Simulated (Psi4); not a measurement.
# MN15/6-31G(d) (spherical functions, sweep point 7) run of PF3 (phosphorus trifluoride)

Aim: the vertical ionisation energy of PF3 (phosphorus trifluoride) at MN15/6-31G* (spherical functions, sweep point 7), from 2 runs. 

The results are computed with Psi4 1.11.

4 further runs of the same task are left out: 4 set aside as unsound or not needed.

**What is known from experiment.**

These values describe the free PF₃ molecule in the gas phase, a pyramidal symmetric top, and all come from reference works. The rotational constant for the axes perpendicular to the symmetry axis (A = B) is 7819.9 MHz, compiled from rotational spectroscopy [5]. Another compilation gives 0.260847 cm⁻¹ [4], which on conversion agrees to about 0.1 MHz.

All four fundamentals appear in two compilations each. The symmetric stretch ν₁ (A₁) is put at 893.2 cm⁻¹ [2] and 892 cm⁻¹ [3], and the symmetric bend ν₂ (A₁) at 486.5 cm⁻¹ [2] and 487 cm⁻¹ [3]. The degenerate stretch ν₃ (E) is put at 858.4 cm⁻¹ [2] and 860 cm⁻¹ [1], and the degenerate bend ν₄ (E) at 345.6 cm⁻¹ [2] and 344 cm⁻¹ [1]. Within each pair the difference is below 2 cm⁻¹. Because these are observed fundamentals, harmonic wavenumbers calculated for the static molecule should lie higher, by roughly 10 cm⁻¹ for the stretches.

The dipole moment is given as 1.03 D [9] and 1.0 D [7]. For the geometry, one work gives a P–F length of 157 pm and an F–P–F angle of 97.7° [6]. Another gives a length of 1.56 Å, from gas electron diffraction or microwave work [8].

The first ionisation energy is 12.30 eV [13]. This matches the vertical energy usually reported for PF₃; the adiabatic energy is lower. The electron affinity is given as −1 eV [13], the negative sign meaning that the anion lies above the neutral molecule and a free electron.

The enthalpy of formation is less settled. The standard value for the gas is given as −958.4 kJ/mol [10], whereas other compilations have about −919 kJ/mol. A value of −944.8 kJ/mol, derived from the reaction of CaF₂ with PCl₃ [12], is 13.6 kJ/mol less negative than the first. An older value for the ideal gas, formed from the elements at 0 K, is −224.0 ± 0.9 kcal/mol [11]. Any comparison must use the same reference form of phosphorus, since red phosphorus lies below white by roughly 18 kJ/mol per mole of atoms.

Three geometric values are doubtful. A P–F length of 1.54 Å [7] is an old value and is short against the usual 1.57 Å. The accompanying F–P–F angle of 104° [7] is also old and is clearly too wide, the usual angle being about 97.8°. An angle of 96.9°, from gas electron diffraction or microwave work [8], is much closer but still slightly low, and later gas-phase work favours the larger angle.

Sources

[1] a printed reference work, on vibrational frequencies and rotational constants of small molecules
[2] a printed reference work, on vibrational frequencies of pyramidal inorganic molecules and ions
[3] a printed reference work, on rotational constants, vibrational frequencies and rotation barriers of molecules
[4] a printed reference work, on rotational constants and geometries of four-atomic molecules
[5] a printed reference work, on rotational energy levels of symmetric rotor molecules
[6] a printed reference work, on bonding and geometry of period 3 fluorides
[7] a printed reference work, on dipole moments and bond data of small molecules
[8] a printed reference work, on shapes of AB3 molecules and bond angles
[9] a printed reference work, on dielectric and dipole properties of inorganic substances
[10] a printed reference work, on standard thermodynamic properties of inorganic substances
[11] a printed reference work, on enthalpies of formation of small gas molecules
[12] a printed reference work, on thermochemistry and electrode potentials of phosphorus compounds
[13] a printed reference work, on absolute electronegativity and hardness of atoms and ligands

The runs below aren't set against these values.

### 1 The molecule

PF3 has 4 atoms, charge 0, and is taken as a singlet. As SMILES, `FP(F)F`. Geometry: relaxed at PBE0-D4/def2-TZVP.

Bond lengths: F1–P2 1.572 Å, P2–F3 1.572 Å, P2–F4 1.572 Å. Angles: F1–P2–F3 97.6°, F1–P2–F4 97.6°, F3–P2–F4 97.6°.

### 2 A single-point energy at MN15/6-31G(d) (spherical functions, sweep point 7)

The input, calc.in:

```
memory 1600 MB

molecule {
  F      1.57678748    -1.25326637     1.65256550
  P     -0.56219352     0.59450784     0.74133956
  F     -2.00670017    -1.31619425    -1.01459396
  F      0.99210622     1.97514175    -1.37950007
  units bohr
  symmetry c1
}

set {
  basis 6-31G*
  puream true
  scf_type pk
  dft_radial_points 150
  dft_spherical_points 974
}

energy_value = energy('mn15')
print_variables()
```

On the command line:

```
$ psi4 -n 1 calc.in calc.out
```

calc.out:

```text
Psi4 1.11 release

   => Loading Basis Set <=

    Name: 6-31G*
    Role: ORBITAL
    Keyword: BASIS

         ---------------------------------------------------------
                                   SCF
                              RKS Reference
                        1 Threads,   1525 MiB Core
         ---------------------------------------------------------

  ==> Geometry <==

    Molecular point group: c1
    Full point group: C1

    Geometry (in Bohr), charge = 0, multiplicity = 1:

       Center              X                  Y                   Z               Mass
    ------------   -----------------  -----------------  -----------------  -----------------
         F            1.653319793989    -1.334238498269     1.551686554028    18.998403162730
         P           -0.485661206011     0.513535711731     0.640460614028    30.973761998420
         F           -1.930167856011    -1.397166378269    -1.115472905972    18.998403162730
         F            1.068638533989     1.894169621731    -1.480379015972    18.998403162730

  Running in c1 symmetry.

  Rotational constants: A =      0.25828  B =      0.25827  C =      0.15876 [cm^-1]
  Rotational constants: A =   7743.11267  B =   7742.64725  C =   4759.56529 [MHz]
  Nuclear repulsion =  190.762092295132391

  Charge       = 0
  Multiplicity = 1
  Electrons    = 42
  Nalpha       = 21
  Nbeta        = 21

  ==> Algorithm <==

  SCF Algorithm Type is PK.
  DIIS enabled.
  MOM disabled.
  Fractional occupation disabled.
  Guess Type is SAD.
  Energy threshold   = 1.00e-06
  Density threshold  = 1.00e-06
  Integral threshold = 1.00e-12

  ==> Primary Basis <==

  Basis Set: 6-31G*
    Blend: 6-31G*
    Number of shells: 26
    Number of basis functions: 60
    Number of Cartesian functions: 64
    Spherical Harmonics?: true
    Max angular momentum: 2

  ==> DFT Potential <==

   => LibXC <=

    Version 7.1.2

   => Composite Functional: MN15 <=

   MN15 Hybrid Meta-GGA Exchange-Correlation Functional

    Deriv               =              1
    GGA                 =           TRUE
    Meta                =           TRUE

    Exchange Hybrid     =           TRUE
    MP2 Hybrid          =          FALSE

   => Exchange Functionals <=

    1.0000   XC_HYB_MGGA_X_MN15

   => Exact (HF) Exchange <=

    0.4400               HF

   => Correlation Functionals <=

    1.0000   XC_MGGA_C_MN15

   => LibXC Density Thresholds  <==

    XC_MGGA_C_MN15:  1.00E-15
    XC_HYB_MGGA_X_MN15:  1.00E-15

   => Molecular Quadrature <=

    Radial Scheme          =       TREUTLER
    Pruning Scheme         =           NONE
    Nuclear Scheme         =       TREUTLER

    Blocking Scheme        =         OCTREE
    BS radius alpha        =              1
    Pruning alpha          =              1
    Radial Points          =            150
    Spherical Points       =            974
    Total Points           =         557001
    Total Blocks           =           3891
    Max Points             =            256
    Max Functions          =             58
    Weights Tolerance      =       1.00E-15

  ==> Integral Setup <==

  Using in-core PK algorithm.
   Calculation information:
      Number of atoms:                   4
      Number of AO shells:              26
      Number of primitives:             72
      Number of atomic orbitals:        64
      Number of basis functions:        60

      Integral cutoff                 1.00e-12
      Number of threads:                 1

  Performing in-core PK
  Using 3350730 doubles for integral storage.
  We computed 58015 shell quartets total.
  Whereas there are 61776 unique shell quartets.

  ==> DiskJK: Disk-Based J/K Matrices <==

    J tasked:                  Yes
    K tasked:                  Yes
    wK tasked:                  No
    Memory [MiB]:               98
    Schwarz Cutoff:          1E-12

  Cached 50.0% of DFT collocation blocks in 1.024 [GiB].

  Minimum eigenvalue in the overlap matrix is 4.3869301726E-02.
  Reciprocal condition number of the overlap matrix is 1.3245052417E-02.
    Using symmetric orthogonalization.

  ==> Pre-Iterations <==

  SCF Guess: Superposition of Atomic Densities via on-the-fly atomic UHF (no occupation information).

   -------------------------
    Irrep   Nso     Nmo
   -------------------------
     A         60      60
   -------------------------
    Total      60      60
   -------------------------

  ==> Iterations <==

                        Total Energy        Delta E     RMS |[F,P]|

   @RKS iter SAD:  -640.22683192651527   -6.40227e+02   0.00000e+00
   @RKS iter   1:  -640.47522826763668   -2.48396e-01   8.70512e-03 DIIS/ADIIS
   @RKS iter   2:  -640.41598348366051    5.92448e-02   1.14653e-02 DIIS/ADIIS
   @RKS iter   3:  -640.55969424643138   -1.43711e-01   2.25366e-04 DIIS/ADIIS
   @RKS iter   4:  -640.55977361780128   -7.93714e-05   3.79854e-05 DIIS
   @RKS iter   5:  -640.55977644660322   -2.82880e-06   5.43990e-06 DIIS
   @RKS iter   6:  -640.55977650029672   -5.36935e-08   8.27584e-07 DIIS
  Energy and wave function converged.

  ==> Post-Iterations <==

   Electrons on quadrature grid:
      Ntotal   =   42.0000000038 ; deviation = 3.792e-09

    Orbital Energies [Eh]
    ---------------------

    Doubly Occupied:

       1A    -76.286658     2A    -24.321296     3A    -24.321165
       4A    -24.321164     5A     -6.520888     6A     -4.887078
       7A     -4.887078     8A     -4.876369     9A     -1.304177
      10A     -1.246766    11A     -1.246750    12A     -0.705049
      13A     -0.601386    14A     -0.601383    15A     -0.572790
      16A     -0.528632    17A     -0.528628    18A     -0.489019
      19A     -0.489012    20A     -0.474031    21A     -0.349483

    Virtual:

      22A      0.040232    23A      0.040237    24A      0.176464
      25A      0.271193    26A      0.350420    27A      0.359544
      28A      0.359554    29A      0.616982    30A      0.616988
      31A      0.639091    32A      0.938941    33A      0.938985
      34A      1.184332    35A      1.184341    36A      1.200590
      37A      1.263263    38A      1.263265    39A      1.307654
      40A      1.315756    41A      1.410490    42A      1.410499
      43A      1.698058    44A      1.698061    45A      1.800678
      46A      1.802611    47A      1.832060    48A      1.832064
      49A      1.850762    50A      1.850764    51A      1.926620
      52A      1.929931    53A      1.929957    54A      2.050693
      55A      2.098799    56A      2.098816    57A      2.161972
      58A      2.690227    59A      2.894153    60A      2.894240

    Final Occupation by Irrep:
              A
    DOCC [    21 ]
    NA   [    21 ]
    NB   [    21 ]

  @RKS Final Energy:  -640.55977650029672

   => Energetics <=

    Nuclear Repulsion Energy =            190.7620922951323905
    One-Electron Energy =               -1269.2929560729676268
    Two-Electron Energy =                 469.0920541498452394
    DFT Exchange-Correlation Energy =     -31.1209668723066954
    Empirical Dispersion Energy =           0.0000000000000000
    VV10 Nonlocal Energy =                  0.0000000000000000
    Total Energy =                       -640.5597765002967208

Computation Completed

Properties will be evaluated at   0.000000,   0.000000,   0.000000 [a0]

Properties computed using the SCF density matrix

 Multipole Moments:

 ------------------------------------------------------------------------------------
     Multipole            Electronic (a.u.)      Nuclear  (a.u.)        Total (a.u.)
 ------------------------------------------------------------------------------------

 L = 1.  Multiply by 2.5417464519 to convert [e a0] to [Debye]
 Dipole X            :         -0.0323030           -0.1588038           -0.1911068
 Dipole Y            :          0.0343495            0.1679184            0.2022678
 Dipole Z            :          0.0428441            0.2094209            0.2522650
 Magnitude           :                                                    0.3755951

 ------------------------------------------------------------------------------------

	total time  =         11 seconds =       0.18 minutes

  Variable Map:
  ----------------------------------------------------------------------------
  "CURRENT ENERGY"              =>    -640.559776500297
  "CURRENT REFERENCE ENERGY"    =>    -640.559776500297
  "DD SOLVATION ENERGY"         =>       0.000000000000
  "DFT FUNCTIONAL TOTAL ENERGY" =>    -640.559776500297
  "DFT TOTAL ENERGY"            =>    -640.559776500297
  "DFT VV10 ENERGY"             =>       0.000000000000
  "DFT XC ENERGY"               =>     -31.120966872307
  "GRID ELECTRONS ALPHA"        =>      21.000000001896
  "GRID ELECTRONS BETA"         =>      21.000000001896
  "GRID ELECTRONS TOTAL"        =>      42.000000003792
  "NUCLEAR REPULSION ENERGY"    =>     190.762092295132
  "ONE-ELECTRON ENERGY"         =>   -1269.292956072968
  "PCM POLARIZATION ENERGY"     =>       0.000000000000
  "PE ENERGY"                   =>       0.000000000000
  "SCF ITERATION ENERGY"        =>    -640.559776500297
  "SCF ITERATIONS"              =>       6.000000000000
  "SCF TOTAL ENERGY"            =>    -640.559776500297
  "TWO-ELECTRON ENERGY"         =>     469.092054149845
  "XC GRID RADIAL POINTS"       =>     150.000000000000
  "XC GRID SPHERICAL POINTS"    =>     974.000000000000
  "XC GRID TOTAL POINTS"        =>  557001.000000000000

  Array Variable Map:
  ----------------------------------------------------------------------------
  "CURRENT DIPOLE"              =>      -0.191106810397 ... 0.252264958292 1 by 3
  "SCF DIPOLE"                  =>      -0.191106810397 ... 0.252264958292 1 by 3
  "SCF TOTAL ENERGIES"          =>    -640.226831926515 ... -640.559776500297 1 by 7

    Psi4 run time: 0:00:11.00
```

Run time: 12 s. Hardware: 1 thread of Intel Xeon 6975P-C (Granite Rapids), shared host; peak memory 1.3 GiB.

(Part 1 of 2 ends here.)
